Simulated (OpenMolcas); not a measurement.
# A workflow on quartet SiH

We compute a series of 9 runs (ROHF/cc-pVDZ, CASSCF(5,5)/cc-pVDZ, CASPT2(5,5)/cc-pVDZ, CASPT2[IPEA 0](5,5)/cc-pVDZ, SC-NEVPT2(5,5)/cc-pVDZ, PC-NEVPT2(5,5)/cc-pVDZ, MC-PDFT[tPBE](5,5)/cc-pVDZ, MRCI(5,5)/cc-pVDZ, and more) of quartet SiH. 

The results are computed with OpenMolcas 26.06.

**Experimental background.**

Silylidyne, SiH: measured properties of the free radical

All values refer to the gas-phase diatomic molecule and, apart from the plasma measurement, describe its ground state. All are taken from reference works.

Electronic spectroscopy gives the rotational constant of the X ²Π state, B_e = 7.500 cm⁻¹ [5]. For ²⁸SiH this constant corresponds to the compiled bond lengths, which are 1.520 Å [2] and 1.521 Å [3].

For the vibration, molecular spectroscopy gives a harmonic wavenumber ω_e of 2045 cm⁻¹ for ²⁸SiH [4], while another compilation has 2041.8 cm⁻¹ [2]. Both are harmonic constants, so they compare directly with a calculated harmonic frequency and not with an anharmonic fundamental.

Laser-induced fluorescence detects the radical in silane or disilane plasmas, where it is excited from X ²Π to A ²Δ at 413 nm [6]. This corresponds to a photon energy of about 3.0 eV.

The compiled dissociation energy D₀ is 3.06 eV [4]. It is counted from the lowest vibrational level, so a well depth calculated without zero-point energy should be larger by roughly 0.13 eV, which far exceeds the last digit quoted.

Compiled thermochemical data give an enthalpy of formation from the elements of 376.6 ± 8.4 kJ/mol at 298 K [1]. That uncertainty, nearly 0.1 eV, limits how closely the value can test a calculated energy.

Sources

[1] a printed reference work, on enthalpies of formation of free radicals
[2] a printed reference work, on ab initio calculations of small molecule properties
[3] a printed reference work, on bond force constants and lengths of diatomic molecules
[4] a printed reference work, on spectroscopic constants of diatomic molecules
[5] a printed reference work, on spectroscopic constants of diatomic molecules
[6] a printed reference work, on laser-induced fluorescence detection of plasma species

This is context; the session makes no direct comparison.

### Step 1. The structure to begin with

SiH has 2 atoms, charge 0, and is taken as a quartet. SMILES of the parent species: `[SiH]`. The coordinates come from a GFN2-xTB relaxation. That shape belongs to the parent species and isn't relaxed for this state.

Bond lengths: Si1–H2 1.517 Å.

### Step 2. A single-point energy at ROHF/cc-pVDZ (run 1)

step1.inp

```
* HSi Hartree-Fock

&GATEWAY
  BasLib = $CurrDir
  BasisSet
  Si.cc-pVDZ....
  Si1 0.000000 0.000000 0.000000 angstrom
  End of Basis
  BasisSet
  H.cc-pVDZ....
  H2 0.000000 0.000000 1.516560 angstrom
  End of Basis

&SEWARD

&SCF
  UHF
  Spin = 4
  PrOrbitals = 1 1

&RASSCF
  FileOrb = $Project.UnaOrb
  Spin = 4
  Nactel = 3 0 0
  Inactive = 6
  Ras2 = 3
  OutOrbitals = Canonical
  OrbListing = Nothing
```

The basis set cc-pVDZ is read from a file made from the Basis Set Exchange's data (not shown).

Launch:

```bash
$ export MOLCAS_MEM=1860
$ pymolcas step1.inp > step1.log
```

The log of the run:

```text
--- Start Module: gateway ---
[...]
--- Stop Module: gateway /rc=_RC_ALL_IS_WELL_ ---
[...]
      Basis functions           23
[...]
--- Start Module: scf ---
[...]
       Convergence after  15 Iterations
[...]
::    Total SCF energy                               -289.3939491074
[...]
      Total spin, S                                     1.5006260944
[...]
--- Stop Module: scf /rc=_RC_ALL_IS_WELL_ ---
--- Start Module: rasscf ---
[...]
      Number of active orbitals                  3
[...]
      Spin quantum number                      1.5
[...]
      Active orbitals                            3
[...]
      Number of CSFs                             1
[...]
      Number of root(s) required                 1
[...]
      Convergence after  8 iterations
[...]
      printout of CI-coefficients larger than  0.05 for root  1
      energy=    -289.392955
      conf/sym  111     Coeff  Weight
             1  uuu   1.00000 1.00000
      Natural orbitals and occupation numbers for root  1
      sym 1:   1.000000   1.000000   1.000000
      ************************************************************************************************************************
      *                                                    Final results                                                     *
[...]
::    RASSCF root number  1 Total energy:   -289.39295457
[...]
      Total electronic charge=   15.000000
      Total            charge=   -0.000000
[...]
      Dipole Moment (debye):
      Origin of the operator (angstrom)=    0.0000    0.0000    0.0527
                   X=  7.0356E-14               Y=  9.2720E-14               Z= -3.4310E-01           Total=  3.4310E-01
      Quadrupole Moment (debye*angstrom):
[...]
--- Stop Module: rasscf /rc=_RC_ALL_IS_WELL_ ---
[...]
```

It took 3.3 s on 1 thread of AMD EPYC 7R43 (Zen 3), shared host; peak memory 0.37 GiB.

### Step 3. A single-point energy at CASSCF(5,5)/cc-pVDZ (run 2)

step2.inp

```
&GATEWAY
 BasLib
 $CurrDir
 BasisSet
 Si.cc-pVDZ....
 Si1 0.000000 0.000000 0.000000 angstrom
 End of Basis
 BasisSet
 H.cc-pVDZ....
 H2 0.000000 0.000000 1.516560 angstrom
 End of Basis

&SEWARD

&RASSCF
 FileOrb
 $CurrDir/step1.RasOrb
 Spin
 4
 Nactel
 5 0 0
 Inactive
 5
 Ras2
 5
 OrbListing
 Nothing
 OrbAppear
 Compact
```

The basis set cc-pVDZ is read from a file made from the Basis Set Exchange's data (not shown).

Launch:

```bash
$ export MOLCAS_MEM=1860
$ pymolcas step2.inp > step2.log
```

The log of the run:

```text
--- Start Module: gateway ---
[...]
--- Stop Module: gateway /rc=_RC_ALL_IS_WELL_ ---
--- Start Module: seward ---
[...]
      Basis functions           23
--- Stop Module: seward /rc=_RC_ALL_IS_WELL_ ---
--- Start Module: rasscf ---
[...]
      Number of active orbitals                  5
[...]
      Spin quantum number                      1.5
[...]
      Active orbitals                            5
[...]
      Number of CSFs                            24
[...]
      Number of root(s) required                 1
[...]
      Convergence after 12 iterations
[...]
      printout of CI-coefficients larger than  0.05 for root  1
      energy=    -289.410775
      conf/sym  11111     Coeff  Weight
             1  2uuu0  -0.99058 0.98124
            10  uduuu   0.05803 0.00337
            11  02uuu   0.05758 0.00332
            12  uuduu   0.05574 0.00311
            24  0uuu2  -0.07622 0.00581
      Natural orbitals and occupation numbers for root  1
      sym 1:   1.972168   1.001850   1.000000   1.000000   0.025982
      ************************************************************************************************************************
      *                                                    Final results                                                     *
[...]
::    RASSCF root number  1 Total energy:   -289.41077519
[...]
      Total electronic charge=   15.000000
      Total            charge=   -0.000000
[...]
      Dipole Moment (debye):
      Origin of the operator (angstrom)=    0.0000    0.0000    0.0527
                   X=  1.1561E-13               Y=  2.8116E-14               Z= -1.7942E-01           Total=  1.7942E-01
      Quadrupole Moment (debye*angstrom):
[...]
--- Stop Module: rasscf /rc=_RC_ALL_IS_WELL_ ---
[...]
```

Run time: 2.5 s. Hardware: 1 thread of AMD EPYC 7R43 (Zen 3), shared host; peak memory 0.37 GiB.

Runs 3 to 4 aren't shown in full; the table further down has their settings and results.

### Step 4. The energy at SC-NEVPT2(5,5)/cc-pVDZ (run 5)

step5.inp

```
&GATEWAY
 BasLib
 $CurrDir
 BasisSet
 Si.cc-pVDZ....
 Si1 0.000000 0.000000 0.000000 angstrom
 End of Basis
 BasisSet
 H.cc-pVDZ....
 H2 0.000000 0.000000 1.516560 angstrom
 End of Basis

&SEWARD

&RASSCF
 FileOrb
 $CurrDir/step2.RasOrb
 Spin
 4
 Nactel
 5 0 0
 Inactive
 5
 Ras2
 5
 OrbListing
 Nothing
 OrbAppear
 Compact

&CASPT2
 SC-NEVPT2
 Frozen
 5
```

The basis set cc-pVDZ is read from a file made from the Basis Set Exchange's data (not shown).

Launch:

```bash
$ export MOLCAS_MEM=1860
$ pymolcas step5.inp > step5.log
```

The log of the run:

```text
--- Start Module: gateway ---
[...]
--- Stop Module: gateway /rc=_RC_ALL_IS_WELL_ ---
[...]
      Basis functions           23
[...]
--- Start Module: rasscf ---
[...]
      Number of active orbitals                  5
[...]
      Spin quantum number                      1.5
[...]
      Active orbitals                            5
[...]
      Number of CSFs                            24
[...]
      Number of root(s) required                 1
[...]
      Convergence after  4 iterations
[...]
      printout of CI-coefficients larger than  0.05 for root  1
      energy=    -289.410775
      conf/sym  11111     Coeff  Weight
             1  2uuu0  -0.99058 0.98124
            10  uduuu   0.05803 0.00337
            11  02uuu   0.05758 0.00332
            12  uuduu   0.05574 0.00311
            24  0uuu2  -0.07622 0.00581
      Natural orbitals and occupation numbers for root  1
      sym 1:   1.972168   1.001850   1.000000   1.000000   0.025982
      ************************************************************************************************************************
      *                                                    Final results                                                     *
[...]
::    RASSCF root number  1 Total energy:   -289.41077519
[...]
      Total electronic charge=   15.000000
      Total            charge=   -0.000000
[...]
      Dipole Moment (debye):
      Origin of the operator (angstrom)=    0.0000    0.0000    0.0527
                   X=  1.4521E-13               Y=  5.9562E-14               Z= -1.7941E-01           Total=  1.7941E-01
      Quadrupole Moment (debye*angstrom):
[...]
      E2 (Variational):          -0.0363229089
[...]
      E2 (Variational):          -0.0359610305
      Total energy:            -289.4467362240
[...]
      Reference weight:           0.98090
[...]
::    SC-NEVPT2 Root  1     Total energy:   -289.44673622
[...]
```

Wall time 2.3 s (1 thread of AMD EPYC 7R43 (Zen 3), shared host); peak memory 0.37 GiB.

Runs 6 to 8 aren't shown in full; the table further down has their settings and results.

### Step 5. The energy at MRACPF(5,5)/cc-pVDZ (run 9)

step9.inp

```
>>> EXPORT MOLCAS_PRINT=2

&gateway
 baslib = $CurrDir
 basisset
 Si.cc-pVDZ....
 Si1 0.000000 0.000000 0.000000 angstrom
 End of Basis
 basisset
 H.cc-pVDZ....
 H2 0.000000 0.000000 1.516560 angstrom
 End of Basis

&seward

&rasscf
 fileorb = $CurrDir/step2.RasOrb
 spin = 4
 nactel = 5 0 0
 inactive = 5
 ras2 = 5
 orblisting = Nothing
 orbappear = Compact

&motra
 lumorb
 frozen = 5

&guga
 electrons = 5
 spin = 4
 inactive = 0
 active = 5
 ciall = 1

&mrci
 acpf
```

The basis set cc-pVDZ is read from a file made from the Basis Set Exchange's data (not shown).

Launch:

```bash
$ export MOLCAS_MEM=1860
$ pymolcas step9.inp > step9.log
```

The log of the run:

```text
--- Start Module: gateway ---
[...]
      Basis functions           23
[...]
      Number of active orbitals                  5
[...]
      Spin quantum number                      1.5
[...]
      Active orbitals                            5
[...]
      Number of CSFs                            24
[...]
      Number of root(s) required                 1
[...]
      Convergence after  4 iterations
[...]
      printout of CI-coefficients larger than  0.05 for root  1
      energy=    -289.410775
      conf/sym  11111     Coeff  Weight
             1  2uuu0  -0.99058 0.98124
            10  uduuu   0.05803 0.00337
            11  02uuu   0.05758 0.00332
            12  uuduu   0.05574 0.00311
            24  0uuu2  -0.07622 0.00581
      Natural orbitals and occupation numbers for root  1
      sym 1:   1.972168   1.001850   1.000000   1.000000   0.025982
      ************************************************************************************************************************
      *                                                    Final results                                                     *
[...]
::    RASSCF root number  1 Total energy:   -289.41077519
[...]
      Dipole Moment (debye):
      Origin of the operator (angstrom)=    0.0000    0.0000    0.0527
                   X=  1.4521E-13               Y=  5.9562E-14               Z= -1.7941E-01           Total=  1.7941E-01
      Quadrupole Moment (debye*angstrom):
[...]
--- Start Module: guga ---
[...]
       USE THE DEFAULT ACPF G-VALUE GFAC=  0.40000000000000002
[...]
    MR ACPF CALCULATION.
[...]
            REFERENCE CI ENERGY:  -289.41077519
[...]
        ACPF CORRELATION ENERGY:    -0.05307040
                    ACPF ENERGY:  -289.46384559
[...]
      Total electronic charge=   15.000000
      Total            charge=    0.000000
[...]
  ACPF State   1     Total energy:   -289.46384559
[...]
```

It took 3.3 s on 1 thread of AMD EPYC 7R43 (Zen 3), shared host; peak memory 0.37 GiB.

### Step 6. The series

```tsv
run	level	active rule	inactive	energy (Eh)	dipole moment (D) of the reference	wall time
1	ROHF/cc-pVDZ	–	–	-289.392955	0.34	3.3 s
2	CASSCF(5,5)/cc-pVDZ	full valence	5	-289.410775	0.18	2.5 s
3	CASPT2(5,5)/cc-pVDZ	full valence	5	-289.450252	0.18	2.3 s
4	CASPT2[IPEA 0](5,5)/cc-pVDZ	full valence	5	-289.455641	0.18	2.3 s
5	SC-NEVPT2(5,5)/cc-pVDZ	full valence	5	-289.446736	0.18	2.3 s
6	PC-NEVPT2(5,5)/cc-pVDZ	full valence	5	-289.447098	0.18	2.4 s
7	MC-PDFT[tPBE](5,5)/cc-pVDZ	full valence	5	-289.760219	0.18	3.3 s
8	MRCI(5,5)/cc-pVDZ	full valence	5	-289.462550	0.18	2.6 s
9	MRACPF(5,5)/cc-pVDZ	full valence	5	-289.463846	0.18	3.3 s
```

### Step 7. Outcome

```
                                                  quantity          value
                  run 9, MRACPF(5,5)/cc-pVDZ: total energy  -289.46385 Eh
run 9, MRACPF(5,5)/cc-pVDZ: dipole moment (CASSCF density)         0.18 D
```

Below the ROHF energy at the same shape and in the same basis (cc-pVDZ): CASSCF(5,5) -17.8 mEh; CASPT2(5,5) -57.3 mEh; CASPT2[IPEA 0](5,5) -62.7 mEh; SC-NEVPT2(5,5) -53.8 mEh; PC-NEVPT2(5,5) -54.1 mEh; MRCI(5,5) -69.6 mEh. Active-space methods hold only the correlation inside their space unless a perturbation or CI step follows. All runs together took 24 s, the longest 3.3 s.
